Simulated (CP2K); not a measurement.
# Cl2 (chlorine): AM1, part 2 of 2

CP2K 2026.2.

## Step 3: The doublet anion, same level

Input file run.inp:

```
&force_eval
   method QUICKSTEP
   &dft
      charge -1
      multiplicity 2
      uks T
      ! Quickstep
      &qs
         method AM1
         eps_default 1.0E-10
         &se
            &coulomb
               cutoff [angstrom] 50
               rc_range [angstrom] 0
            &end
            &exchange
               cutoff [angstrom] 50
               rc_range [angstrom] 0
            &end
         &end
      &end
      &poisson
         periodic NONE
         poisson_solver ANALYTIC
      &end
      &scf
         scf_guess ATOMIC
         eps_scf 1.0E-06
         max_scf 30
         &ot ON
            minimizer DIIS
            preconditioner FULL_ALL
         &end
         &outer_scf
            eps_scf 1.0E-06
            max_scf 10
         &end
      &end
      ! extra output
      &print
         &moments
            periodic F
            reference COM
            max_moment 1
         &end
         &mo_cubes
            nlumo 5
            nhomo -1
            write_cube F
         &end
         &hirshfeld OFF
         &end
      &end
   &end
   &subsys
      &cell
         abc [angstrom] 9.7 8.6 8.9
         periodic NONE
      &end
      &coord
         SCALED T
         Cl   0.58718454   0.46725581   0.54871910
         Cl   0.41281546   0.53274419   0.45128090
      &end
   &end
&end

&global
   project run
   run_type ENERGY
   print_level MEDIUM
&end
```

Started as:

```
$ OMP_NUM_THREADS=1 cp2k.psmp -i run.inp -o run.out
```

The log of the run:

```text
CP2K| version string:                                       CP2K version 2026.2
 CP2K| Input file name                                                   run.inp

 GLOBAL| Basis set file name                                           BASIS_SET
 GLOBAL| Potential file name                                           POTENTIAL
 GLOBAL| Coordinate file name                                      __STD_INPUT__
 GLOBAL| Method name                                                        CP2K
 GLOBAL| Project name                                                        run
 GLOBAL| Run type                                                         ENERGY
 GLOBAL| FFT library                                                       FFTW3
 GLOBAL| Diagonalization library                                       ScaLAPACK
 GLOBAL| Global print level                                               MEDIUM
 GLOBAL| Total number of message passing processes                             1
 GLOBAL| Number of threads for this process                                    1
 GLOBAL| CPU model name                                                  UNKNOWN

 CELL| Volume [angstrom^3]:                                           742.438000
 CELL| Vector a [angstrom]:       9.700     0.000     0.000   |a| =     9.700000
 CELL| Vector b [angstrom]:       0.000     8.600     0.000   |b| =     8.600000
 CELL| Vector c [angstrom]:       0.000     0.000     8.900   |c| =     8.900000
 CELL| Angle (b,c), alpha [degree]:                                    90.000000
 CELL| Angle (a,c), beta  [degree]:                                    90.000000
 CELL| Angle (a,b), gamma [degree]:                                    90.000000
 CELL| Numerically orthorhombic:                                             YES
 CELL| Periodicity                                                          NONE

 GENERATE|  Preliminary Number of Bonds generated:                             0
 GENERATE|  Achieved consistency in connectivity generation.

                                   2008 - 2015

 SEMIEMPIRICAL|                             Coulomb Integral cutoff/taper values
 SEMIEMPIRICAL| Cutoff [a.u.]                                             94.486
 SEMIEMPIRICAL| Taper  [a.u.]                                             94.486
 SEMIEMPIRICAL| Range  [a.u.]                                              0.000

 SEMIEMPIRICAL|                            Exchange Integral cutoff/taper values
 SEMIEMPIRICAL| Cutoff [a.u.]                                             94.486
 SEMIEMPIRICAL| Taper  [a.u.]                                             94.486
 SEMIEMPIRICAL| Range  [a.u.]                                              0.000

 ATOMIC KIND INFORMATION

  1. Atomic kind: Cl                                    Number of atoms:       2

     Orbital Basis Set                                           Chlorine_STO-6G

       Number of orbital shell sets:                                           2
       Number of orbital shells:                                               2
       Number of primitive Cartesian functions:                               12
       Number of Cartesian basis functions:                                    4
       Number of spherical basis functions:                                    4
       Norm type:                                                              2

     AE Potential information for                                       Chlorine
       Gaussian exponent of the core charge distribution:               2.040608
       Electronic configuration (s p d ...):                       2   5   0   0

 MOLECULE KIND INFORMATION

 All atoms are their own molecule, skipping detailed information

 TOTAL NUMBERS AND MAXIMUM NUMBERS

  Total number of            - Atomic kinds:                                   1
                             - Atoms:                                          2
                             - Shell sets:                                     4
                             - Shells:                                         4
                             - Primitive Cartesian functions:                 24
                             - Cartesian basis functions:                      8
                             - Spherical basis functions:                      8

  Maximum angular momentum of the orbital basis functions:                     1

 MODULE QUICKSTEP: ATOMIC COORDINATES IN ANGSTROM

   Atom Kind Element         X             Y             Z       Z(eff)     Mass
      1    1 Cl   17      5.695690      4.018400      4.883600   7.0000  35.4530
      2    1 Cl   17      4.004310      4.581600      4.016400   7.0000  35.4530

 SCF PARAMETERS         Density guess:                                    ATOMIC
                        --------------------------------------------------------
                        max_scf:                                              30
                        max_scf_history:                                       0
                        max_diis:                                              4
                        --------------------------------------------------------
                        eps_scf:                                        1.00E-06
                        eps_scf_history:                                0.00E+00
                        eps_diis:                                       0.00E+00
                        eps_eigval:                                     1.00E-05
                        --------------------------------------------------------
                        level_shift [a.u.]:                             0.000000
                        --------------------------------------------------------
                        Outer loop SCF in use
                        No variables optimised in outer loop
                        eps_scf                                         1.00E-06
                        max_scf                                               10
                        No outer loop optimization
                        step_size                                       5.00E-01

 PW_GRID| Information for grid number                                          1
 PW_GRID| Cutoff [a.u.]                                                      1.0
 PW_GRID| spherical cutoff:                                                   NO
 PW_GRID|   Bounds   1             -4       4                Points:           9
 PW_GRID|   Bounds   2             -4       3                Points:           8
 PW_GRID|   Bounds   3             -4       3                Points:           8
 PW_GRID| Volume element (a.u.^3)   8.698         Volume (a.u.^3)      5010.2200
 PW_GRID| Grid span                                                    FULLSPACE

 POISSON| Solver                                                        ANALYTIC
 POISSON| Periodicity                                                       NONE

 Extrapolation method: initial_guess

 Spin 1

 Number of electrons:                                                          8
 Number of occupied orbitals:                                                  8
 Number of molecular orbitals:                                                 8

 Spin 2

 Number of electrons:                                                          7
 Number of occupied orbitals:                                                  7
 Number of molecular orbitals:                                                 7

 Number of orbital functions:                                                  8
 Number of independent orbital functions:                                      8

 SCF WAVEFUNCTION OPTIMIZATION

  ----------------------------------- OT ---------------------------------------
  Minimizer      : DIIS                : direct inversion
                                         in the iterative subspace
                                         using   7 DIIS vectors
                                         safer DIIS on
  Preconditioner : FULL_ALL            : diagonalization, state selective
  Precond_solver : DEFAULT
  stepsize       :    0.15000000                  energy_gap     :    0.08000000
  eps_taylor     :   0.10000E-15                  max_taylor     :             4
  ----------------------------------- OT ---------------------------------------

  Step     Update method      Time    Convergence         Total energy    Change
  ------------------------------------------------------------------------------
     1 OT DIIS     0.15E+00    0.0     0.10547393       -27.1828295123 -2.72E+01
     2 OT DIIS     0.15E+00    0.0     0.09737831       -27.3817349430 -1.99E-01
     3 OT DIIS     0.15E+00    0.0     0.02040381       -27.5155426618 -1.34E-01
     4 OT DIIS     0.15E+00    0.0     0.01844257       -27.5174643468 -1.92E-03
     5 OT DIIS     0.15E+00    0.0     0.00551399       -27.5215190329 -4.05E-03
     6 OT DIIS     0.15E+00    0.0     0.00261371       -27.5217457893 -2.27E-04
     7 OT DIIS     0.15E+00    0.0     0.00237575       -27.5217323154  1.35E-05
     8 OT DIIS     0.15E+00    0.0     0.00185736       -27.5217796339 -4.73E-05
     9 OT DIIS     0.15E+00    0.0     0.00094203       -27.5218041620 -2.45E-05
    10 OT DIIS     0.15E+00    0.0     0.00001015       -27.5218156094 -1.14E-05
    11 OT DIIS     0.15E+00    0.0     0.00000589       -27.5218156102 -8.13E-10
    12 OT DIIS     0.15E+00    0.0     0.00000019       -27.5218156107 -4.60E-10

  *** SCF run converged in    12 steps ***

  Core-core repulsion energy [eV]:                            324.41771022167006
  Core Hamiltonian energy [eV]:                             -1293.73799255173185
  Two-electron integral energy [eV]:                          440.82718663848681
  Electronic energy [eV]:                                   -1073.32439923248853

  Total energy [eV]:                                         -748.90668901081847

  Atomic reference energy [eV]:                               746.91111256459658
  Heat of formation [kcal/mol]:                               -46.01908973639598

  outer SCF iter =    1 RMS gradient =   0.19E-06 energy =        -27.5218156107
  outer SCF loop converged in   1 iterations or   12 steps

 POPULATION ANALYSIS

 # Atom  Element  Kind  Atomic population (alpha,beta)   Net charge  Spin moment
      1     Cl       1           4.000000     3.500000    -0.500000     0.500000
      2     Cl       1           4.000000     3.500000    -0.500000     0.500000
 # Total charge and spin         8.000000     7.000000    -1.000000

 SE_DIPOLE| Dipole type                                             non-periodic
 SE_DIPOLE| Moment [a.u.]          -0.00000012       0.00000057      -0.00000014
 SE_DIPOLE| Moment [Debye]         -0.00000032       0.00000144      -0.00000036
 SE_DIPOLE| Derivative [a.u.]       0.00000000       0.00000000       0.00000000

 *** WARNING in qs_scf_post_se.F:140 :: Printing of MO cube files not ***
 *** implemented for Semi-Empirical method.                           ***

 ENERGY| Total FORCE_EVAL ( QS ) energy [hartree]            -27.521815610652133

 MEMORY| Estimated peak process memory [MiB]                                 138

 -------------------------------------------------------------------------------
 ----                             MULTIGRID INFO                            ----
 -------------------------------------------------------------------------------
 total grid count     :           156              cutoff [a.u.]            1.00

 -------------------------------------------------------------------------------
 -                                                                             -
 -                                T I M I N G                                  -
 -                                                                             -
 -------------------------------------------------------------------------------
 SUBROUTINE                       CALLS  ASD         SELF TIME        TOTAL TIME
                                MAXIMUM       AVERAGE  MAXIMUM  AVERAGE  MAXIMUM
 CP2K                                 1  1.0    0.002    0.002    0.107    0.107
 qs_energies                          1  2.0    0.000    0.000    0.102    0.102
 scf_env_do_scf                       1  3.0    0.000    0.000    0.100    0.100
 scf_env_do_scf_inner_loop           12  4.0    0.001    0.001    0.094    0.094
 qs_scf_new_mos                      12  5.0    0.000    0.000    0.085    0.085
 qs_scf_loop_do_ot                   12  6.0    0.000    0.000    0.085    0.085
 ot_scf_mini                         12  7.0    0.000    0.000    0.080    0.080
 dbcsr_multiply_generic             415 10.0    0.005    0.005    0.079    0.079
 ot_mini                             12  8.0    0.000    0.000    0.056    0.056
 qs_ot_get_derivative                24  9.0    0.000    0.000    0.041    0.041
 make_m2s                           830 11.0    0.003    0.003    0.034    0.034
 qs_ot_get_derivative_diag           11 10.0    0.000    0.000    0.022    0.022
 multiply_cannon                    415 11.0    0.013    0.013    0.021    0.021
 make_images                        830 12.0    0.007    0.007    0.018    0.018
 qs_ot_get_p                         26  7.8    0.000    0.000    0.015    0.015
 -------------------------------------------------------------------------------

 -------------------------------------------------------------------------------
```

Wall time 0.28 s (1 thread of Arm Neoverse V2, shared host).

## Step 4: Results

What follows sums up all 2 parts.

Level: AM1.

| quantity | value |
| --- | --- |
| singlet Cl2: total energy | -27.46825 Eh |
| singlet Cl2: dipole moment | 0.00 D |
| singlet Cl2: heat of formation | -12.4 kcal/mol |
| doublet anion: total energy | -27.52182 Eh |
| doublet anion: heat of formation | -46.0 kcal/mol |
| vertical electron affinity (to the doublet anion) | 1.458 eV |

In words: At fixed nuclei the extra electron is bound by 1.46 eV (34 kcal/mol). A minimal valence basis can't be trusted even for the sign of an electron affinity.
